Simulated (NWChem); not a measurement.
# ClF (SMILES FCl): CCSD(T)/cc-pVTZ

What is the energy change on altering one bond length of ClF at CCSD(T)/cc-pVTZ? 

The calculation is run with NWChem 7.3.0.

4 further runs of the same task are left out: 2 that didn't finish, 2 set aside as unsound or not needed.

**What is known from experiment.**

These values for the free ClF molecule come from reference works and suit a general check of a calculation better than a fine test.

The equilibrium Cl–F distance is given as $1.63$ Å [4], and a second compilation has $1.6281$ Å [5]. The two agree on rounding, and the equilibrium distance can be set directly beside a computed energy minimum.

For the bond dissociation energy, the compiled values are $61.0$ kcal/mol at 298 K [1], $60.5$ kcal/mol [2] and $60.3$ kcal/mol [3], a span of $0.7$ kcal/mol. A static bond energy computed without spin-orbit coupling lies above the 0 K dissociation energy by roughly 2 kcal/mol, about half of it zero-point energy and half the spin-orbit lowering of the free atoms, while the 298 K enthalpy is itself roughly 1 kcal/mol above the 0 K value.

The formation enthalpies agree less well. At 298 K one compilation gives $-13.5$ kcal/mol [10] and another $-50.3$ kJ/mol [11], or about $-12$ kcal/mol; an old value for 0 K is $-12.12 \pm 0.6$ kcal/mol [9]. The quantity hardly changes between these temperatures, so all three can be compared. Taken with the well-known enthalpies of the free atoms, the 298 K bond energy implies about $-13$ kcal/mol, which favours the more negative figure; the other two are doubtful.

The dipole moment is $0.88$ D [4] or $0.89$ D [6], which tests the magnitude of a computed dipole to about a hundredth of a debye.

The quadrupole coupling constant $eqQ$ of $^{35}$Cl is $-146.0$ MHz [8], and the same magnitude appears unsigned in another compilation [7]. A computed field gradient at chlorine must first be converted with a nuclear quadrupole moment, whose adopted value affects the comparison.

Sources

[1] a printed reference work, on bond dissociation energies of gaseous molecules
[2] a printed reference work, on bond properties of heteronuclear diatomic molecules
[3] a printed reference work, on bond lengths and energies of heteronuclear diatomics
[4] a printed reference work, on bond lengths and dipole moments of small molecules
[5] a printed reference work, on bond force constants and lengths of diatomic molecules
[6] a printed reference work, on preparation and properties of halogen fluorides
[7] a printed reference work, on nuclear quadrupole coupling in diatomic halides
[8] a printed reference work, on nuclear quadrupole coupling constants in molecules
[9] a printed reference work, on enthalpies of formation of small gas molecules
[10] a printed reference work, on thermodynamic properties of gaseous interhalogen compounds
[11] a printed reference work, on standard thermodynamic properties of inorganic substances

This is context; the session makes no direct comparison.

### Step 1. The system as given

ClF: 2 atoms, total charge 0, spin state singlet. As SMILES, `FCl`. Geometry: relaxed at PBE0-D4/def2-TZVP.

Bond lengths: F1–Cl2 1.620 Å.

### Step 2. A single-point energy at CCSD(T)/cc-pVTZ

The input, run.nw:

```
start run
memory stack 880 mb heap 220 mb global 1100 mb

geometry units atomic noautosym nocenter noautoz
  F   0.00000000  0.00000000  0.05912953
  Cl  0.00000000  0.00000000  3.11986224
end

basis spherical bse
  * library cc-pVTZ
end

scf
  thresh 1e-08
  maxiter 80
end

ccsd
  freeze core 6
  maxiter 60
end

task ccsd(t) energy
```

Started as:

```bash
$ nwchem run.nw > run.out
```

The program printed:

```text
[...]
  functions       =    64
[...]
  wavefunction    = RHF
[...]
         Total SCF energy =   -558.901315806764
      One-electron energy =   -873.438122775029
      Two-electron energy =    264.548776487812
 Nuclear repulsion energy =     49.988030480453
        Time for solution =     19.1s
[...]
 Total MP2 energy:           -559.345720659305698
[...]
             energy      energy      error      ampl     ampl      Block
                                                time     time      time
[...]
 Total CCSD energy:           -559.363219199649961
[...]
 Total CCSD+T(CCSD) energy:           -559.380157666245850
[...]
 Total CCSD(T) energy:                -559.379499099118675
[...]
```

Run time: 60 s. Hardware: 1 thread of Intel Xeon Platinum 8375C at 2.90GHz (Ice Lake), shared host; peak memory 0.13 GiB.

### Step 3. The distorted shape

The input, test.nw:

```
start test
memory 2200 mb

geometry units bohr noautosym nocenter noautoz
   F      0.00000000     0.00000000    -0.85914509
   Cl     0.00000000     0.00000000     3.11986224
end

basis spherical bse
   * library cc-pVTZ
end

scf
   thresh 1e-08
   maxiter 80
   print low
end

ccsd
   freeze core 6
   maxiter 60
end

task ccsd(t)
```

Started as:

```bash
$ nwchem test.nw > test.out
```

The program printed:

```text
[...]
  functions       =    64
[...]
  wavefunction    = RHF
[...]
         Total SCF energy =   -558.817921084435
      One-electron energy =   -850.369793457732
      Two-electron energy =    253.100070878375
 Nuclear repulsion energy =     38.451801494922
        Time for solution =     17.0s
[...]
 Total MP2 energy:           -559.292058069181053
[...]
             energy      energy      error      ampl     ampl      Block
                                                time     time      time
[...]
 Total CCSD energy:           -559.309973750491849
[...]
 Total CCSD+T(CCSD) energy:           -559.336735027396571
[...]
 Total CCSD(T) energy:                -559.335212878918583
[...]
```

Run time: 68 s. Hardware: 1 thread of Intel Xeon Platinum 8375C at 2.90GHz (Ice Lake), shared host; peak memory 0.14 GiB.

### Step 4. Summary of results

Level: CCSD(T)/cc-pVTZ, 6 core orbitals frozen.

```
                                                          quantity          value
                                         first shape: total energy  -559.37950 Eh
                  first shape: HOMO energy (Hartree–Fock orbitals)      -13.34 eV
                  first shape: LUMO energy (Hartree–Fock orbitals)        1.89 eV
                first shape: HOMO–LUMO gap (Hartree–Fock orbitals)       15.23 eV
          first shape: correlation energy (6 core orbitals frozen)     -478.2 mEh
                                       first shape: (T) correction     -16.28 mEh
                                     distorted shape: total energy  -559.33521 Eh
      distorted shape: correlation energy (6 core orbitals frozen)     -517.3 mEh
                                   distorted shape: (T) correction     -25.24 mEh
energy change with the F1–Cl2 bond stretched from 1.620 to 2.106 Å       1.205 eV
```

**Reading.** With the F1–Cl2 bond stretched from 1.620 to 2.106 Å the energy rises by 1.21 eV (28 kcal/mol). The first shape isn't relaxed at this level, so the change isn't measured from a minimum. The triples (first shape) make up 3.4 % of the correlation energy. The triples (distorted shape) make up 4.9 % of the correlation energy.
